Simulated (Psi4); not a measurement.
# BCl3 (boron trichloride) at MP2/def2-TZVP (density fitting, density fitting for correlation, sweep point 4)

What is the vertical singlet–triplet gap of BCl3 (boron trichloride) at MP2/def2-TZVP (density fitting, density fitting for correlation, sweep point 4)? Input form: a Python script.

Program for the calculation: Psi4 1.11.

4 further runs of the same task are left out: 4 set aside as unsound or not needed.

**What is known from experiment.**

Boron trichloride is a planar, trigonal molecule (D₃h) in which three equal B–Cl σ bonds are supplemented by π donation from chlorine into the otherwise empty boron p orbital.

The bond length from gas electron diffraction is 1.742 Å [6]. An older compiled value, 1.72 ± 0.01 Å [5], is short against the modern distance of about 1.74 Å, and the diffraction value is to be preferred. Being averaged over vibration, the latter exceeds the equilibrium distance by some thousandths of an ångström, which matters at the precision quoted.

The π system and the chlorine lone pairs appear in compiled ultraviolet photoelectron data for the gas. The first ionisation, from the in-plane lone-pair orbital 1a₂′, has an adiabatic energy of 11.64 ± 0.02 eV and a vertical energy of 11.73 ± 0.01 eV [4]. For the band assigned to 1e″, the out-of-plane lone pairs, the corresponding energies are 12.19 ± 0.04 and 12.39 ± 0.02 eV [4]; this assignment is disputed, and another study gives the band to the in-plane orbital 3e′. The π-bonding orbital 1a₂″ follows at 14.22 ± 0.02 eV adiabatic and 14.42 ± 0.01 eV vertical [4]. The vertical energies are the ones to set beside a calculation that keeps the cation at the neutral geometry; the adiabatic ones call for a relaxed cation.

The strength of the bonds is reflected in the enthalpy of formation of the gas from the elements, compiled as −96.5 kcal/mol at 298 K [1, 2]. The value of −403.76 kJ/mol in another reference work [3] is the same figure in other units, so the three entries are best counted as one.

Sources

[1] a printed reference work, on thermochemical data for barium, beryllium, bismuth, boron compounds
[2] a printed reference work, on standard thermodynamic properties of inorganic and organic compounds
[3] a printed reference work, on standard thermodynamic data of inorganic and organic substances
[4] a printed reference work, on ultraviolet photoelectron ionization energies of small molecules
[5] a printed reference work, on bond lengths and angles of inorganic molecules
[6] a printed reference work, on gas-phase structures of small inorganic molecules

This is context; the session makes no direct comparison.

## (1) Starting point

The species is BCl3 (4 atoms), meant as a singlet with charge 0. SMILES: `ClB(Cl)Cl`. Geometry: relaxed at PBE0-D4/def2-TZVP.

Bond lengths: Cl1–B2 1.737 Å, B2–Cl3 1.737 Å, B2–Cl4 1.737 Å. Angles: Cl1–B2–Cl3 120.0°, Cl1–B2–Cl4 120.0°, Cl3–B2–Cl4 120.0°.

## (2) A single-point energy at MP2/def2-TZVP (density fitting, density fitting for correlation, sweep point 4)

Input file bcl3.py:

```python
import psi4

psi4.set_memory('1600 MB')
psi4.set_num_threads(1)
psi4.set_output_file('bcl3.out', False)

molecule = psi4.geometry("""
0 1
Cl    -0.48739816     0.97593016     3.09601390
B      0.00000000     0.00000000    -0.00001890
Cl     1.78014091    -2.68919366    -0.61227126
Cl    -1.29276164     1.71324460    -2.48370484
units au
symmetry c1
""")

psi4.set_options(dict(reference='rhf', puream=True, scf_type='df', num_frozen_docc=16, d_convergence=1e-05, e_convergence=1e-05))

E, wfn = psi4.energy("mp2/def2-TZVP", molecule=molecule, return_wfn=True)
print('E =', round(E, 9))
```

Launch:

```sh
python bcl3.py
```

bcl3.out:

```text
[...]
  Running in c1 symmetry.
[...]
  Nuclear repulsion =  230.173161837595160
[...]
  Multiplicity = 1
[...]
  Nalpha       = 28
  Nbeta        = 28
[...]
    Number of basis functions: 142
[...]
   @DF-RHF iter   1: -1403.31878975999416   -1.66325e-01   2.10415e-03 DIIS/ADIIS
[...]
   @DF-RHF iter   6: -1403.35233927010404   -7.92564e-06   2.33268e-06 DIIS
[...]
    Orbital Energies [Eh]
    ---------------------
    Doubly Occupied:
       1A   -104.856846     2A   -104.856843     3A   -104.856842
       4A    -10.587002     5A    -10.586999     6A    -10.586986
       7A     -8.053732     8A     -8.053729     9A     -8.053728
      10A     -8.052606    11A     -8.052603    12A     -8.052602
      13A     -8.052414    14A     -8.052411    15A     -8.052408
      16A     -7.768890    17A     -1.181332    18A     -1.119787
      19A     -1.119782    20A     -0.706061    21A     -0.612108
      22A     -0.612106    23A     -0.556445    24A     -0.492765
      25A     -0.492763    26A     -0.483298    27A     -0.483295
      28A     -0.457274
[...]
  @DF-RHF Final Energy: -1403.35233927010404
   => Energetics <=
    Nuclear Repulsion Energy =            230.1731618375951598
    One-Electron Energy =               -2397.2643468809465048
    Two-Electron Energy =                 763.7388457732472489
    Total Energy =                      -1403.3523392701040393
[...]
 Multipole Moments:
 ------------------------------------------------------------------------------------
     Multipole            Electronic (a.u.)      Nuclear  (a.u.)        Total (a.u.)
 ------------------------------------------------------------------------------------
 L = 1.  Multiply by 2.5417464519 to convert [e a0] to [Debye]
 Dipole X            :         -0.0000184           -0.0000020           -0.0000204
 Dipole Y            :          0.0000348           -0.0000020            0.0000328
 Dipole Z            :         -0.0000570            0.0000100           -0.0000469
 Magnitude           :                                                    0.0000608
[...]
```

The script printed:

```text
E = -1404.003154849
```

Wall time 4.5 s (1 thread of Intel Xeon at 2.70GHz, shared host); peak memory 0.27 GiB.

## (3) The triplet at the same level

Input file job.py:

```python
import psi4

psi4.set_memory('1600 MB')
psi4.set_num_threads(1)
psi4.core.set_output_file('output.dat', False)

m = psi4.geometry("""
0 3
Cl    -0.48739816     0.97593016     3.09601390
B      0.00000000     0.00000000    -0.00001890
Cl     1.78014091    -2.68919366    -0.61227126
Cl    -1.29276164     1.71324460    -2.48370484
units bohr
symmetry c1
""")

psi4.set_options({
    'basis': 'def2-TZVP',
    'reference': 'uhf',
    'puream': True,
    'scf_type': 'df',
    'num_frozen_docc': 16,
    'd_convergence': 1e-05,
    'e_convergence': 1e-05,
    'maxiter': 100,
})

e = psi4.energy("mp2")
print(f'total energy {e:.8f} hartree = {e * 27.211386:.5f} eV')
```

Launch:

```sh
python job.py
```

output.dat:

```text
[...]
  Running in c1 symmetry.
[...]
  Nuclear repulsion =  230.173161837595160
[...]
  Multiplicity = 3
[...]
  Nalpha       = 29
  Nbeta        = 27
[...]
    Number of basis functions: 142
[...]
   @DF-UHF iter   1: -1403.07850893425575    7.39562e-02   1.68548e-03 DIIS/ADIIS
[...]
   @DF-UHF iter   7: -1403.10975432578289   -7.52752e-06   3.60163e-06 DIIS
[...]
   @S^2 Observed:                2.045743595E+00
[...]
    Orbital Energies [Eh]
    ---------------------
    Alpha Occupied:
       1A   -104.886821     2A   -104.886763     3A   -104.886761
       4A    -10.613755     5A    -10.613702     6A    -10.613693
       7A     -8.088481     8A     -8.088422     9A     -8.088418
      10A     -8.079003    11A     -8.078949    12A     -8.078945
      13A     -8.077301    14A     -8.077247    15A     -8.077245
      16A     -7.662490    17A     -1.199843    18A     -1.144522
      19A     -1.144490    20A     -0.726662    21A     -0.620986
      22A     -0.620982    23A     -0.591110    24A     -0.526044
      25A     -0.526029    26A     -0.513986    27A     -0.513958
      28A     -0.508070    29A     -0.233801
    Alpha Virtual:
[...]
  @DF-UHF Final Energy: -1403.10975432578289
   => Energetics <=
    Nuclear Repulsion Energy =            230.1731618375951598
    One-Electron Energy =               -2396.5210182518731017
    Two-Electron Energy =                 763.2381020884949976
    Total Energy =                      -1403.1097543257828875
  UHF NO Occupations:
  HONO-2 :   27  A 1.9936820
  HONO-1 :   28  A 1.0000000
[...]
 Multipole Moments:
 ------------------------------------------------------------------------------------
     Multipole            Electronic (a.u.)      Nuclear  (a.u.)        Total (a.u.)
 ------------------------------------------------------------------------------------
 L = 1.  Multiply by 2.5417464519 to convert [e a0] to [Debye]
 Dipole X            :         -0.0001046           -0.0000020           -0.0001066
 Dipole Y            :          0.0001923           -0.0000020            0.0001903
 Dipole Z            :          0.0005229            0.0000100            0.0005329
 Magnitude           :                                                    0.0005758
[...]
```

The script printed:

```text
total energy -1403.77334479 hartree = -38198.61834 eV
```

Wall time 4.5 s (1 thread of Intel Xeon at 2.70GHz, shared host); peak memory 0.28 GiB.

## (4) Outcome

At MP2/def2-TZVP (density fitting, density fitting for correlation, sweep point 4), 16 core orbitals frozen:

| quantity | value |
| --- | --- |
| singlet: total energy | -1404.00315 Eh |
| singlet: HOMO energy (Hartree–Fock orbitals) | -12.44 eV |
| singlet: LUMO energy (Hartree–Fock orbitals) | 2.19 eV |
| singlet: HOMO–LUMO gap (Hartree–Fock orbitals) | 14.63 eV |
| singlet: correlation energy (16 core orbitals frozen) | -650.8 mEh |
| triplet: total energy | -1403.77334 Eh |
| triplet: HOMO energy (Hartree–Fock orbitals) (highest over α and β) | -6.36 eV |
| triplet: LUMO energy (Hartree–Fock orbitals) (lowest over α and β) | -4.83 eV |
| triplet: correlation energy (16 core orbitals frozen) | -663.6 mEh |
| triplet: ⟨S²⟩ of the reference determinant | 2.046 |
| vertical energy of the triplet above the singlet | 6.253 eV |

**Reading.** At this shape the triplet lies 6.25 eV (603 kJ/mol) above the singlet.
